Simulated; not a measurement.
# SiH3 (silyl radical): levels of theory compared

Wanted: a comparison of 6 runs (UCAM-B3LYP/3-21G, U-r2SCAN0/6-31G*, U-wB97X/6-31G*, UPBE0/6-31G*, UCCSDTQ/3-21G, UCCSD(T)/6-31G*) of SiH3 (silyl radical). 

The results are computed with an electronic-structure code.

61 further runs of the same task are left out: 61 set aside as unsound or not needed.

**Experimental background.**

The silyl radical is a pyramid of $C_{3v}$ symmetry with three Si–H bonds and an unpaired electron in a silicon orbital of mixed 3s and 3p character; the values below are compiled ones from reference works. The 3p part of that orbital appears in ESR of the radical isolated in krypton, where the $^{29}\mathrm{Si}$ anisotropic coupling constant $B$ has a magnitude of $24$ G [5]. The isotropic $^{1}\mathrm{H}$ coupling of the matrix-trapped radical is $8.1$ G [6]. In krypton the radical rotates, and the observed $g_\perp = 2.005$ and $g_\parallel = 2.007$ [5] are motional averages, not the principal values of a fixed molecule.

The pyramid inverts through a planar form, and its umbrella mode $\nu_2$ ($A_1$) lies at $727.9\ \mathrm{cm^{-1}}$ in the gas [4]. This is an anharmonic interval in a double-well potential, so a harmonic frequency computed at the pyramidal minimum should lie above it.

For the energy of the bonds, the enthalpy of formation of the gas at $298$ K is given as $205.4 \pm 13$ kJ/mol [1] and as $200.4 \pm 2.5$ kJ/mol [2], which agree within their uncertainties. The $\mathrm{H_2Si{-}H}$ dissociation energy is listed as $268$ kJ/mol [3], which is low against the usual value of about $290$ kJ/mol and is doubtful as a benchmark. Adding an electron to the half-filled orbital releases $1.406$ eV, the electron affinity [3].

Sources

[1] a printed reference work, on heats of formation of free radicals
[2] a printed reference work, on enthalpies of formation of free radicals
[3] a printed reference work, on structure and properties of AH3 type molecules
[4] a printed reference work, on vibrational frequencies of pyramidal XH3 molecules
[5] a printed reference work, on ESR of matrix-isolated Group IV hydride radicals
[6] a printed reference work, on EPR hyperfine couplings of small inorganic radicals

The runs below aren't set against these values.

**1. Starting point**

SiH3: 4 atoms, total charge 0, spin state doublet. SMILES: `[SiH3]`. The H2–Si1 distance was set to 1.811 Å, away from the relaxed value.

Bond lengths: Si1–H3 1.449 Å, Si1–H4 1.448 Å. Angles: H3–Si1–H4 115.3°. A long bond or contact: Si1–H2 1.811 Å.

**2. A single-point energy at UCAM-B3LYP/3-21G (run 1)**

Contents of molecule.yaml:

```yaml
crystal:
  periodic: [false, false, false]
  atoms:
    - {symbol: Si, position_ang: [0.111422, -0.189070, -0.420273]}
    - {symbol: H, position_ang: [0.587110, 0.661780, 1.105640]}
    - {symbol: H, position_ang: [-0.290098, -1.571760, -0.261793]}
    - {symbol: H, position_ang: [-0.693848, 0.588540, -1.339123]}
basis:
  gaussian: {orbitals: 3-21G.json}
magnetization: {spin_polarized: true, initial_magnetization: 1}
accuracy: high
hamiltonian: {xc: {name: CAM-B3LYP}}
```

The basis set 3-21G is read from a file made from the Basis Set Exchange's data (not shown).

Started as:

```sh
$ dft run molecule.yaml --threads 1 --pin off --max-ram 2610MiB --events-out events.jsonl --progress --plain --runs-dir runs
```

The log of the run:

```text
Warning: RAYON_NUM_THREADS=1 ignored (pool sized by the plan → 1); use --threads N
Functional definition: CAM-B3LYP
  name "CAM-B3LYP"
  parameter alpha = 0.19
  parameter beta = 0.46
  parameter omega = 0.33/bohr
  parameter ac = 0.81
  exchange = (1 - alpha - beta)*b88_x + beta*b88_x_sr(omega) + alpha*exact_x + beta*exact_x_lr(omega)
  correlation = (1 - ac)*vwn5_c + ac*lyp_c
376 factors; integrals over basis functions are off by at most 3.2e-9 eV
161 factors; integrals over basis functions are off by at most 1.9e-9 eV
mean field evaluation 1: about -7881.7394 eV, gradient 2.3e0 eV
mean field evaluation 2: about -7881.8116 eV, gradient 5.9e-1 eV
mean field evaluation 4: about -7881.8116 eV, gradient 2.2e-1 eV
mean field evaluation 8: about -7881.8134 eV, gradient 6.3e-3 eV
mean field evaluation 16: about -7881.8134 eV, gradient 2.5e-6 eV
mean field -7881.81336101 eV, -289.6512985323 hartree, gradient 1.7e-8 eV, S^2 0.751798; 0 other end points of the search recorded, 0 dependent functions left out
reference -7881.81337580 eV, -289.6512990756 hartree; 9, 8 occupied and 10, 11 virtual orbitals, 376 factors
Total energy: -7881.81337580 eV, -289.6512990756 hartree
```

Run time: 1.3 s. Hardware: 1 thread of Arm Neoverse V2, shared host; peak memory 0.11 GiB.

**3. The energy at U-r2SCAN0/6-31G(d) (spherical functions) (run 2)**

Contents of job.yaml:

```yaml
crystal:
  periodic: [false, false, false]
  atoms:
    - {symbol: Si, position_ang: [0.111422, -0.189070, -0.420273]}
    - {symbol: H, position_ang: [0.587110, 0.661780, 1.105640]}
    - {symbol: H, position_ang: [-0.290098, -1.571760, -0.261793]}
    - {symbol: H, position_ang: [-0.693848, 0.588540, -1.339123]}
basis:
  gaussian: {orbitals: 6-31G_st_-spherical.json}
magnetization: {spin_polarized: true, initial_magnetization: 1}
hamiltonian: {xc: {name: r2SCAN0}}
accuracy: high
```

The basis set 6-31G* is read from a file made from the Basis Set Exchange's data (not shown).

Started as:

```sh
$ dft run job.yaml --threads 1 --pin off --max-ram 2610MiB --events-out events.jsonl --progress --plain --runs-dir runs
```

The log of the run:

```text
Warning: RAYON_NUM_THREADS=1 ignored (pool sized by the plan → 1); use --threads N
Functional definition: r2SCAN0
  name "r2SCAN0"
  parameter a = 0.25
  parameter k0 = 0.174
  parameter k1 = 0.065
  parameter a1 = 4.9479
  exchange = (1 - a)*r2scan_x(k0 = k0, k1 = k1, a1 = a1) + a*exact_x
  correlation = r2scan_c
450 factors; integrals over basis functions are off by at most 5.1e-9 eV
mean field evaluation 1: about -7922.3891 eV, gradient 3.4e0 eV
mean field evaluation 2: about -7922.5104 eV, gradient 1.1e0 eV
mean field evaluation 4: about -7922.5251 eV, gradient 1.3e-1 eV
mean field evaluation 8: about -7922.5360 eV, gradient 1.1e-2 eV
mean field evaluation 16: about -7922.5360 eV, gradient 7.1e-6 eV
mean field -7922.53601175 eV, -291.1478283440 hartree, gradient 6.2e-8 eV, S^2 0.755418; 0 other end points of the search recorded, 0 dependent functions left out
reference -7922.53601333 eV, -291.1478284021 hartree; 9, 8 occupied and 15, 16 virtual orbitals, 450 factors
Total energy: -7922.53601333 eV, -291.1478284021 hartree
```

It took 2.8 s on 1 thread of Arm Neoverse V2, shared host; peak memory 0.17 GiB.

**4. A single-point energy at U-wB97X/6-31G(d) (spherical functions) (run 3)**

Contents of run.yaml:

```yaml
basis:
  gaussian:
    orbitals: 6-31G_st_-spherical.json
crystal:
  periodic: [false, false, false]
  atoms:
    - {symbol: Si, position_ang: [0.111422, -0.189070, -0.420273]}
    - {symbol: H, position_ang: [0.587110, 0.661780, 1.105640]}
    - {symbol: H, position_ang: [-0.290098, -1.571760, -0.261793]}
    - {symbol: H, position_ang: [-0.693848, 0.588540, -1.339123]}
magnetization:
  spin_polarized: true
  initial_magnetization: 1
hamiltonian:
  xc: {name: wB97X}
accuracy: high
```

The basis set 6-31G* is read from a file made from the Basis Set Exchange's data (not shown).

Started as:

```sh
$ dft run run.yaml --threads 1 --pin off --max-ram 2610MiB --events-out events.jsonl --progress --plain --runs-dir runs
```

The log of the run:

```text
Warning: RAYON_NUM_THREADS=1 ignored (pool sized by the plan → 1); use --threads N
Functional definition: wB97X
  name "wB97X"
  parameter omega = 0.3/bohr
  parameter cx = 0.157706
  parameter cx1 = 0.726479
  parameter cx2 = 1.04760
  parameter cx3 = -5.70635
  parameter cx4 = 13.2794
  parameter css1 = -4.33879
  parameter css2 = 18.2308
  parameter css3 = -31.7430
  parameter css4 = 17.2901
  parameter cos1 = 2.37031
  parameter cos2 = -11.3995
  parameter cos3 = 6.58405
  parameter cos4 = -3.78132
  exchange = spin_sum(e_x_unif_sr(omega)*poly(b97_u_x, 1 - cx, cx1, cx2, cx3, cx4)) + cx*exact_x_sr(omega)
      + exact_x_lr(omega)
  correlation = spin_sum(e_c_pw_same_spin*poly(b97_u_same, 1, css1, css2, css3, css4))
      + integral(e_c_pw_opposite_spin*poly(b97_u_opposite, 1, cos1, cos2, cos3, cos4))
450 factors; integrals over basis functions are off by at most 5.1e-9 eV
182 factors; integrals over basis functions are off by at most 1.6e-9 eV
mean field evaluation 1: about -7922.9200 eV, gradient 3.5e0 eV
mean field evaluation 2: about -7923.0634 eV, gradient 9.4e-1 eV
mean field evaluation 4: about -7923.1230 eV, gradient 3.2e-1 eV
mean field evaluation 8: about -7923.1249 eV, gradient 1.8e-2 eV
mean field evaluation 16: about -7923.1249 eV, gradient 5.8e-6 eV
mean field -7923.12489901 eV, -291.1694695515 hartree, gradient 2.3e-8 eV, S^2 0.752427; 0 other end points of the search recorded, 0 dependent functions left out
reference -7923.12489753 eV, -291.1694694974 hartree; 9, 8 occupied and 15, 16 virtual orbitals, 450 factors
Total energy: -7923.12489753 eV, -291.1694694974 hartree
```

Run time: 7.5 s. Hardware: 1 thread of Arm Neoverse V2, shared host; peak memory 0.3 GiB.

Runs 4 to 5 aren't shown in full; the table further down has their settings and results.

**5. A single-point energy at UCCSD(T)/6-31G(d) (spherical functions) (run 6)**

molecule.yaml, as its differences from that of step 2:

```diff
@@ -8,5 +8,6 @@
 basis:
-  gaussian: {orbitals: 3-21G.json}
+  gaussian: {orbitals: 6-31G_st_-spherical.json}
+accuracy: high
 magnetization: {spin_polarized: true, initial_magnetization: 1}
-accuracy: high
-hamiltonian: {xc: {name: CAM-B3LYP}}
+correlation: {method: ccsd_t, frozen_orbitals: {H: 0, Si: 5}}
+scf: {omitted_lower_state_checks: [cluster_reference, increment]}
```

The basis set 6-31G* is read from a file made from the Basis Set Exchange's data (not shown).

Started as:

```sh
$ dft run molecule.yaml --threads 1 --pin off --max-ram 2610MiB --events-out events.jsonl --progress --plain --runs-dir runs
```

The log of the run:

```text
Warning: RAYON_NUM_THREADS=1 ignored (pool sized by the plan → 1); use --threads N
[... 11 lines left out ...]
5 core orbitals not correlated: weight in the atoms' cores, before any rotation towards them, 1.000 or more for the frozen orbitals, at most 0.000 for the correlated occupied ones
[... 25 lines left out ...]
Total energy: -7909.59776577 eV, -290.6723565742 hartree
Checks for a lower state left out: cluster_reference, increment
```

Run time: 0.26 s. Hardware: 1 thread of Arm Neoverse V2, shared host.

**6. The series**

| run | level | frozen core orbitals | energy (Eh) | ⟨S²⟩ | wall time |
| --- | --- | --- | --- | --- | --- |
| 1 | UCAM-B3LYP/3-21G | – | -289.651299 | 0.752 | 1.3 s |
| 2 | U-r2SCAN0/6-31G* (spherical functions) | – | -291.147828 | 0.755 | 2.8 s |
| 3 | U-wB97X/6-31G* (spherical functions) | – | -291.169469 | 0.752 | 7.5 s |
| 4 | UPBE0/6-31G* (spherical functions) | – | -291.053296 | 0.753 | 1.4 s |
| 5 | UCCSDTQ/3-21G | 5 | -289.130585 | 0.763 | 6.3 s |
| 6 | UCCSD(T)/6-31G* (spherical functions) | 5 | -290.672357 | 0.757 | 0.26 s |

**7. Outcome**

```
                                          quantity          value
                               run 6: total energy  -290.67236 Eh
run 6: correlation energy (5 core orbitals frozen)      -97.5 mEh
                             run 6: (T) correction      -2.05 mEh
          run 6: ⟨S²⟩ of the reference determinant          0.757
                              run 6: T1 diagnostic          0.016
```

In words: Totals of different functionals can't be ranked against each other. All runs together took 20 s, the longest 7.5 s.
